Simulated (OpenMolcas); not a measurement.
# B2 (SMILES B#B): a chain of runs

We compute the energy (UHF/pcseg-0), then the energy (CASSCF(2,2)/pcseg-0), then the energy (CASPT2(2,2)/pcseg-0), then a single-point energy (NEVPT2(2,2)/pcseg-0), then the energy (MRCI(2,2)/pcseg-0) of B2. 

Program for the calculation: OpenMolcas 26.06.

**Experimental background.**

Diboron, B₂: measured properties of the free molecule

The values refer to gaseous B₂ in its triplet ground state, X ³Σg⁻, and all are taken from reference works. The bond length is given as 1.59 Å [1] and, for the equilibrium distance, as 1.589 Å [2]; the two agree to within rounding. The rotational constant Bₑ, from electronic spectroscopy, is 1.212 cm⁻¹ [4]. With the mass of ¹¹B it corresponds to the same bond length, so it is best compared with a calculation for ¹¹B₂. The harmonic stretching wavenumber ωₑ is 1051.3 cm⁻¹, also from electronic spectroscopy [4], and appears elsewhere as 1051 cm⁻¹ [3]. Anharmonicity has been removed from it, so its counterpart is a computed harmonic wavenumber, not a computed fundamental.

The bond strength is known much less closely. A bond enthalpy of 290 kJ/mol is given for B₂ → 2 B [5], a rounded textbook figure. Two older values are a dissociation energy of 3.0 ± 0.5 eV [1], which is also about 290 kJ/mol, and a D₀ of 276 ± 21 kJ/mol [6]. The three agree within the stated uncertainties, which are too wide to discriminate between calculations of good quality.

Sources

[1] a printed reference work, on molecular orbitals and bonding in diatomic molecules
[2] a printed reference work, on semiempirical orbital calculations compared with observed diatomic molecules
[3] a printed reference work, on vibrational spectra of diatomic molecules
[4] a printed reference work, on spectroscopic constants of diatomic molecules
[5] a printed reference work, on molecular orbitals of second-row diatomic molecules
[6] a printed reference work, on spatial-energy parameters and molecular dissociation energies

The runs below aren't set against these values.

## Step 1: Starting point

B2: 2 atoms, total charge 0, spin state triplet. SMILES: `B#B`. The B1–B2 distance was set to 3.513 Å, away from the relaxed value.

## Step 2: The energy at UHF/pcseg-0 (run 1)

Input file step1.input:

```
&gateway
  baslib = $CurrDir
  coord
  2
  angstrom
  B        0.000000       0.000000      -2.107680
  B        0.000000       0.000000       1.405120
  basis = pcseg-0
  group = NoSym

&seward

&scf
  uhf
  spin = 3
  scramble = 0.25
  prorbitals = 1 1
```

The basis set pcseg-0 is read from a file made from the Basis Set Exchange's data (not shown).

Launch:

```console
export MOLCAS_MEM=1860
pymolcas step1.input > step1.log
```

Standard output:

```text
--- Start Module: gateway ---
[...]
--- Stop Module: gateway /rc=_RC_ALL_IS_WELL_ ---
--- Start Module: seward ---
[...]
      Basis functions           18
--- Stop Module: seward /rc=_RC_ALL_IS_WELL_ ---
[...]
--- Start Module: scf ---
[...]
       Convergence after  32 Iterations
[...]
::    Total SCF energy                                -48.9351436279
[...]
      Total spin, S                                     1.0012191282
[...]
      Total electronic charge=   10.000000
      Total            charge=   -0.000000
[...]
      Dipole Moment (debye):
      Origin of the operator (angstrom)=    0.0000    0.0000   -0.3513
                   X=  3.0901E-04               Y=  1.6436E-04               Z=  4.7083E-01           Total=  4.7083E-01
      Quadrupole Moment (debye*angstrom):
[...]
--- Stop Module: scf /rc=_RC_ALL_IS_WELL_ ---
[...]
```

Wall time 4.5 s (1 thread of Intel Xeon Platinum 8259CL at 2.50GHz (Skylake/Cascade Lake), shared host); peak memory 0.37 GiB.

## Step 3: The energy at CASSCF(2,2)/pcseg-0 (run 2)

Input file step2.inp:

```
>>> EXPORT MOLCAS_PRINT=2
&gateway
baslib=$CurrDir
coord
2
angstrom
B        0.000000       0.000000      -2.107680
B        0.000000       0.000000       1.405120
basis=pcseg-0
group=NoSym
&seward
&rasscf
fileorb=$CurrDir/step1.UnaOrb
spin=3
nactel=2 0 0
inactive=4
ras2=2
orblisting=Nothing
orbappear=Compact
```

The basis set pcseg-0 is read from a file made from the Basis Set Exchange's data (not shown).

Launch:

```console
export MOLCAS_MEM=1860
pymolcas step2.inp > step2.log
```

Standard output:

```text
--- Start Module: gateway ---
[...]
--- Stop Module: gateway /rc=_RC_ALL_IS_WELL_ ---
--- Start Module: seward ---
[...]
      Basis functions           18
--- Stop Module: seward /rc=_RC_ALL_IS_WELL_ ---
[...]
--- Start Module: rasscf ---
[...]
      Number of active orbitals                  2
[...]
      Spin quantum number                      1.0
[...]
      Active orbitals                            2
[...]
      Number of CSFs                             1
[...]
      Number of root(s) required                 1
[...]
      Convergence after  7 iterations
[...]
      printout of CI-coefficients larger than  0.05 for root  1
      energy=     -48.934581
      conf/sym  11     Coeff  Weight
             1  uu   1.00000 1.00000
      Natural orbitals and occupation numbers for root  1
      sym 1:   1.000000   1.000000
      ************************************************************************************************************************
      *                                                    Final results                                                     *
[...]
::    RASSCF root number  1 Total energy:    -48.93458140
[...]
      Total electronic charge=   10.000000
      Total            charge=   -0.000000
[...]
      Dipole Moment (debye):
      Origin of the operator (angstrom)=    0.0000    0.0000   -0.3513
                   X=  3.8122E-04               Y=  1.8617E-04               Z=  4.8599E-01           Total=  4.8599E-01
      Quadrupole Moment (debye*angstrom):
[...]
--- Stop Module: rasscf /rc=_RC_ALL_IS_WELL_ ---
[...]
```

Wall time 3.6 s (1 thread of Intel Xeon Platinum 8259CL at 2.50GHz (Skylake/Cascade Lake), shared host); peak memory 0.37 GiB.

## Step 4: The energy at CASPT2(2,2)/pcseg-0 (run 3)

Input file step3.input:

```
>>> EXPORT MOLCAS_PRINT=2

&GATEWAY
  BASLIB = $CurrDir
  COORD
  2
  angstrom
  B        0.000000       0.000000      -2.107680
  B        0.000000       0.000000       1.405120
  BASIS = pcseg-0
  GROUP = NoSym

&SEWARD

&RASSCF
  FILEORB = $CurrDir/step2.RasOrb
  SPIN = 3
  NACTEL = 2 0 0
  INACTIVE = 4
  RAS2 = 2
  ORBLISTING = Nothing
  ORBAPPEAR = Compact

&CASPT2
  IMAGINARY = 0.1
  FROZEN = 2
```

The basis set pcseg-0 is read from a file made from the Basis Set Exchange's data (not shown).

Launch:

```console
export MOLCAS_MEM=1860
pymolcas step3.input > step3.log
```

Standard output:

```text
--- Start Module: gateway ---
[...]
--- Stop Module: gateway /rc=_RC_ALL_IS_WELL_ ---
[...]
      Basis functions           18
[...]
--- Start Module: rasscf ---
[...]
      Number of active orbitals                  2
[...]
      Spin quantum number                      1.0
[...]
      Active orbitals                            2
[...]
      Number of CSFs                             1
[...]
      Number of root(s) required                 1
[...]
      Convergence after  4 iterations
[...]
      printout of CI-coefficients larger than  0.05 for root  1
      energy=     -48.934581
      conf/sym  11     Coeff  Weight
             1  uu   1.00000 1.00000
      Natural orbitals and occupation numbers for root  1
      sym 1:   1.000000   1.000000
      ************************************************************************************************************************
      *                                                    Final results                                                     *
[...]
::    RASSCF root number  1 Total energy:    -48.93458140
[...]
      Total electronic charge=   10.000000
      Total            charge=   -0.000000
[...]
      Dipole Moment (debye):
      Origin of the operator (angstrom)=    0.0000    0.0000   -0.3513
                   X=  3.7642E-04               Y=  1.8110E-04               Z=  4.8609E-01           Total=  4.8609E-01
      Quadrupole Moment (debye*angstrom):
[...]
--- Stop Module: rasscf /rc=_RC_ALL_IS_WELL_ ---
[...]
--- Start Module: caspt2 ---
[...]
      E2 (Variational):          -0.0469339977
      Total energy:             -48.9815153965
[...]
      Reference weight:           0.96708
[...]
::    CASPT2 Root  1     Total energy:    -48.98151540
[...]
--- Stop Module: caspt2 /rc=_RC_ALL_IS_WELL_ ---
[...]
```

Run time: 4.5 s. Hardware: 1 thread of Intel Xeon Platinum 8259CL at 2.50GHz (Skylake/Cascade Lake), shared host; peak memory 0.37 GiB.

## Step 5: A single-point energy at NEVPT2(2,2)/pcseg-0 (run 4)

Input file step4.inp:

```
* B2 NEVPT2

&GATEWAY
 BasLib = $CurrDir
 Coord
 2
 angstrom
 B        0.000000       0.000000      -2.107680
 B        0.000000       0.000000       1.405120
 Basis = pcseg-0
 Group = NoSym

&SEWARD

&RASSCF
 FileOrb = $CurrDir/step2.RasOrb
 Spin = 3
 Nactel = 2 0 0
 Inactive = 4
 Ras2 = 2
 OrbListing = Nothing
 OrbAppear = Compact

&CASPT2
 SC-NEVPT2
 Frozen = 2
```

The basis set pcseg-0 is read from a file made from the Basis Set Exchange's data (not shown).

Launch:

```console
export MOLCAS_MEM=1860
pymolcas step4.inp > step4.log
```

Standard output:

```text
--- Start Module: gateway ---

                                              &GATEWAY

                       available to each process: 1.9 GB of memory, 1 thread

 Basis Set     1 Label: B.PCSEG-0
 Basis set is read from library:.
 basistype.tbl is not found

++    Symmetry information:
      ---------------------

                    Character Table for C1

                             E
                    a        1  x, y, xy, Rz, z, xz, Ry, yz, Rx, I
--

++    Basis set information:
      ----------------------

[... 160 lines left out ...]
      Note: transformation to natural orbitals
[... 7 lines left out ...]
      Natural orbitals and occupation numbers for root  1
[... 20 lines left out ...]
      Final state energy(ies):
[... 60 lines left out ...]
      Natural orbitals for root   1 are written to the RASORB.1 file
[... 76 lines left out ...]
 Compute H0 matrices for state    1
[... 14 lines left out ...]
--- Stop Module: caspt2 /rc=-6 ---

.########################.
.# Non-zero return code #.
.########################.

    Timing: Wall=3.18 User=2.58 System=0.51
```

Wall time 3.6 s (1 thread of Intel Xeon Platinum 8259CL at 2.50GHz (Skylake/Cascade Lake), shared host); peak memory 0.37 GiB.

The run ended with an error.

## Step 6: The energy at MRCI(2,2)/pcseg-0 (run 5)

Input file step5.input:

```
* B2 MRCI

&GATEWAY
 BasLib=$CurrDir
 Coord
 2
 angstrom
 B        0.000000       0.000000      -2.107680
 B        0.000000       0.000000       1.405120
 Basis=pcseg-0
 Group=NoSym

&SEWARD

&RASSCF
 FileOrb=$CurrDir/step2.RasOrb
 Spin=3
 Nactel=2 0 0
 Inactive=4
 Ras2=2
 OrbListing=Nothing
 OrbAppear=Compact

&MOTRA
 LumOrb
 Frozen=2

&GUGA
 Electrons=6
 Spin=3
 Inactive=2
 Active=2
 CIAll=1

&MRCI
 SDCI
```

The basis set pcseg-0 is read from a file made from the Basis Set Exchange's data (not shown).

Launch:

```console
export MOLCAS_MEM=1860
pymolcas step5.input > step5.log
```

Standard output:

```text
--- Start Module: gateway ---
[...]
--- Stop Module: gateway /rc=_RC_ALL_IS_WELL_ ---
[...]
      Basis functions           18
[...]
      Number of active orbitals                  2
[...]
      Spin quantum number                      1.0
[...]
      Active orbitals                            2
[...]
      Number of CSFs                             1
[...]
      Number of root(s) required                 1
[...]
      Convergence after  4 iterations
[...]
      printout of CI-coefficients larger than  0.05 for root  1
      energy=     -48.934581
      conf/sym  11     Coeff  Weight
             1  uu   1.00000 1.00000
      Natural orbitals and occupation numbers for root  1
      sym 1:   1.000000   1.000000
      ************************************************************************************************************************
      *                                                    Final results                                                     *
[...]
::    RASSCF root number  1 Total energy:    -48.93458140
[...]
      Dipole Moment (debye):
      Origin of the operator (angstrom)=    0.0000    0.0000   -0.3513
                   X=  3.7642E-04               Y=  1.8110E-04               Z=  4.8609E-01           Total=  4.8609E-01
      Quadrupole Moment (debye*angstrom):
[...]
--- Start Module: guga ---
[...]
--- Stop Module: guga /rc=_RC_ALL_IS_WELL_ ---
--- Start Module: mrci ---
[...]
       (But an ACPF correction will be computed)
       USE THE DEFAULT ACPF G-VALUE GFAC=  0.33333333333333331
[...]
                      CI ENERGY:   -49.01383418
[...]
                ACPF CORRECTION:    -0.00574816
[...]
      Total electronic charge=   10.000000
      Total            charge=    0.000000
[...]
     ACPF CORRECTION:     -0.00574816
[...]
  CI State   1     Total energy:    -49.01383418     QDav:     -0.00894670     QACPF:     -0.00574816
[...]
```

It took 3.6 s on 1 thread of Intel Xeon Platinum 8259CL at 2.50GHz (Skylake/Cascade Lake), shared host; peak memory 0.37 GiB.

## Step 7: Results

```
                                                  quantity                value
                          run 1, UHF/pcseg-0: total energy         -48.93514 Eh
                         run 1, UHF/pcseg-0: dipole moment               0.47 D
    run 1, UHF/pcseg-0: HOMO energy (highest over α and β)             -8.17 eV
     run 1, UHF/pcseg-0: LUMO energy (lowest over α and β)              1.13 eV
                                  run 1, UHF/pcseg-0: ⟨S²⟩                2.004
                  run 2, CASSCF(2,2)/pcseg-0: total energy         -48.93458 Eh
run 2, CASSCF(2,2)/pcseg-0: dipole moment (CASSCF density)               0.49 D
                  run 3, CASPT2(2,2)/pcseg-0: total energy         -48.98152 Eh
run 3, CASPT2(2,2)/pcseg-0: dipole moment (CASSCF density)               0.49 D
                    run 5, MRCI(2,2)/pcseg-0: total energy         -49.01383 Eh
  run 5, MRCI(2,2)/pcseg-0: dipole moment (CASSCF density)               0.49 D
                                run 4, NEVPT2(2,2)/pcseg-0  no result (crashed)
```

**Reading.** The shape has a centre of inversion, so the dipole (run 1, UHF/pcseg-0) should vanish: the solution has broken the symmetry. The shape has a centre of inversion, so the dipole (run 2, CASSCF(2,2)/pcseg-0) should vanish: the solution has broken the symmetry. The shape has a centre of inversion, so the dipole (run 3, CASPT2(2,2)/pcseg-0) should vanish: the solution has broken the symmetry. The shape has a centre of inversion, so the dipole (run 5, MRCI(2,2)/pcseg-0) should vanish: the solution has broken the symmetry. 1 of the 5 runs gave no usable result.
